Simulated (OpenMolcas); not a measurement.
# WF6 (tungsten hexafluoride) at N12/def2-SVP (core potential)

What is the vertical singlet–triplet gap of WF6 (tungsten hexafluoride) at N12/def2-SVP (core potential)? 

The results are computed with OpenMolcas 26.06.

1 further run of the same task is left out (it didn't finish).

**What is known from experiment.**

The standard enthalpy of formation of gaseous $\mathrm{WF_6}$ from the elements is compiled as $-1721.7\ \mathrm{kJ\,mol^{-1}}$ [4]. A second reference work gives $-1721\ \mathrm{kJ\,mol^{-1}}$ [3], without stating the physical state; the two figures may share one origin, so their closeness is not independent confirmation.

Photoelectron spectroscopy of the gas resolves six bands, all assigned to ionisation from fluorine 2p orbitals. Four of $\pi$ type lie at $15.35$, $16.07$, $16.83$ and $17.22\ \mathrm{eV}$, and two of $\sigma$ type at $18.45$ and $19.36\ \mathrm{eV}$ [1]. The first of these is the one to set beside a calculated lowest vertical ionisation energy; the others correspond to excited states of the cation. The $\pi$ bands span $1.87\ \mathrm{eV}$, and a gap of $1.23\ \mathrm{eV}$ separates them from the first $\sigma$ band.

The electronic absorption spectrum of the gas also shows six bands, assigned to charge transfer from fluorine 2p orbitals into the empty $t_{2g}\,\pi^*$ level. Those starting from $\pi$ orbitals have maxima at $7.23$, $8.05$, $8.60$ and $8.94\ \mathrm{eV}$, and those starting from $\sigma$ orbitals at $10.03$ and $11.05\ \mathrm{eV}$ [1]. These are excitation energies of the neutral molecule. The attraction between the promoted electron and the hole left on fluorine places each of them several electronvolts below the difference between the ionisation energy of the orbital it starts from and the electron affinity, so they call for an excited-state calculation, not a subtraction of those two quantities. As compiled values, both sets of bands are better suited to testing the order and spacing of levels than to testing agreement at the level of hundredths of an electronvolt.

The electron affinity is the least certain quantity here. One compiled value is $3.51 \pm 0.1\ \mathrm{eV}$, the first of several that the reference work lists [2]. Determinations for this molecule are known to disagree by more than $1\ \mathrm{eV}$, far beyond the quoted uncertainty, so this figure is a doubtful benchmark for a calculated electron affinity.

Sources

[1] a printed reference work, on electronic spectra of transition-metal halide and oxide molecules
[2] a printed reference work, on electron affinities of high-valent halides and oxides
[3] a printed reference work, on high-valent metal fluorides as organic fluorinating agents
[4] a printed reference work, on thermochemistry of gases and solids in plasma processing

The runs below aren't set against these values.

**1. The structure to begin with**

The species is WF6 (7 atoms), meant as a singlet with charge 0. As SMILES, `[F][W]([F])([F])([F])([F])[F]`. Geometry: a GFN2-xTB relaxation, a rough one for these elements and not checked as a minimum.

Bond lengths: F1–W2 1.837 Å, W2–F3 1.837 Å, W2–F4 1.838 Å, W2–F5 1.837 Å, W2–F6 1.837 Å, W2–F7 1.837 Å. Some angles: F1–W2–F3 90.1°, F1–W2–F4 89.9°, F1–W2–F5 90.0°, F1–W2–F6 89.9°, F1–W2–F7 179.8°, F3–W2–F4 89.9°, F3–W2–F5 179.8°, F3–W2–F6 89.9°, F3–W2–F7 90.0°, F4–W2–F5 90.1°.

**2. The energy at N12/def2-SVP (core potential)**

job.inp reads:

```
&GATEWAY
 BasLib=$CurrDir
 Coord
 7
 angstrom
 F       -1.054020      -0.121820      -1.499900
 W        0.000220       0.000000      -0.000110
 F       -1.442340      -0.428130       1.054280
 F        0.415260      -1.783830      -0.150170
 F        1.446030       0.427120      -1.050300
 F       -0.422570       1.781760       0.148830
 F        1.057420       0.124880       1.497360
 Basis=def2-SVP
 Group=NoSym

&SEWARD

&SCF
 KSDFT=2
 1.0 GGA_X_N12
 1.0 GGA_C_N12
 PrOrbitals=0
```

The basis set def2-SVP is read from a file made from the Basis Set Exchange's data (not shown).

Command:

```console
$ export MOLCAS_MEM=1860
$ pymolcas job.inp > job.log
```

Log:

```text
--- Start Module: gateway ---
[...]
--- Stop Module: gateway /rc=_RC_ALL_IS_WELL_ ---
--- Start Module: seward ---
[...]
      Basis functions          116
--- Stop Module: seward /rc=_RC_ALL_IS_WELL_ ---
[...]
--- Start Module: scf ---
[...]
       Convergence after  17 Iterations
[...]
::    Total KS-DFT energy                            -665.8952382664
[...]
      Total spin, S                                     0.0000000000
[...]
      Total electronic charge=   68.000000
      Total            charge=   -0.000000
[...]
      Dipole Moment (debye):
      Origin of the operator (angstrom)=    0.0001   -0.0000   -0.0001
                   X=  2.3550E-03               Y=  1.5119E-03               Z= -1.3518E-03           Total=  3.1079E-03
      Quadrupole Moment (debye*angstrom):
[...]
--- Stop Module: scf /rc=_RC_ALL_IS_WELL_ ---
[...]
```

Run time: 24 s. Hardware: 1 thread of Arm Neoverse V1, shared host; peak memory 0.71 GiB.

**3. The triplet**

Edit job.inp of step 2 so:

```diff
@@ -1,3 +1,3 @@
 &GATEWAY
- BasLib=$CurrDir
+ BasLib = $CurrDir
  Coord
@@ -12,4 +12,4 @@
  F        1.057420       0.124880       1.497360
- Basis=def2-SVP
- Group=NoSym
+ Basis = def2-SVP
+ Group = NoSym
 
@@ -18,5 +18,7 @@
 &SCF
- KSDFT=2
+ UHF
+ Spin = 3
+ KSDFT = 2
  1.0 GGA_X_N12
  1.0 GGA_C_N12
- PrOrbitals=0
+ PrOrbitals = 0
```

The basis set def2-SVP is read from a file made from the Basis Set Exchange's data (not shown).

Command:

```console
$ export MOLCAS_MEM=1860
$ pymolcas job.inp > job.log
```

Log:

```text
--- Start Module: gateway ---
[...]
--- Stop Module: gateway /rc=_RC_ALL_IS_WELL_ ---
--- Start Module: seward ---
[...]
      Basis functions          116
--- Stop Module: seward /rc=_RC_ALL_IS_WELL_ ---
[...]
--- Start Module: scf ---
[...]
       Convergence after  97 Iterations
[...]
::    Total KS-DFT energy                            -665.6987819148
[...]
      Total spin, S                                     1.0011678001
[...]
      Total electronic charge=   68.000000
      Total            charge=   -0.000000
[...]
      Dipole Moment (debye):
      Origin of the operator (angstrom)=    0.0001   -0.0000   -0.0001
                   X= -2.0787E-03               Y=  1.6032E-03               Z= -5.9319E-03           Total=  6.4868E-03
      Quadrupole Moment (debye*angstrom):
[...]
--- Stop Module: scf /rc=_RC_ALL_IS_WELL_ ---
[...]
```

Run time: 2.2 min. Hardware: 1 thread of Arm Neoverse V1, shared host; peak memory 0.71 GiB.

**4. Outcome**

Level: N12/def2-SVP (core potential).

```
                                        quantity          value
                           singlet: total energy  -665.89524 Eh
                          singlet: dipole moment         0.00 D
                            singlet: HOMO energy      -10.74 eV
                            singlet: LUMO energy       -5.40 eV
                          singlet: HOMO–LUMO gap        5.34 eV
                           triplet: total energy  -665.69878 Eh
                          triplet: dipole moment         0.01 D
     triplet: HOMO energy (highest over α and β)       -4.95 eV
                                   triplet: ⟨S²⟩          2.004
vertical energy of the triplet above the singlet       5.346 eV
```

In words: This program's gradients are faulty for this kind of reference, so any forces in the log (triplet) can't be trusted; the energy can. At this shape the triplet lies 5.35 eV (516 kJ/mol) above the singlet. Mulliken charges (triplet) run from -0.27 on F3 to +1.31 on W2; they depend strongly on the basis.
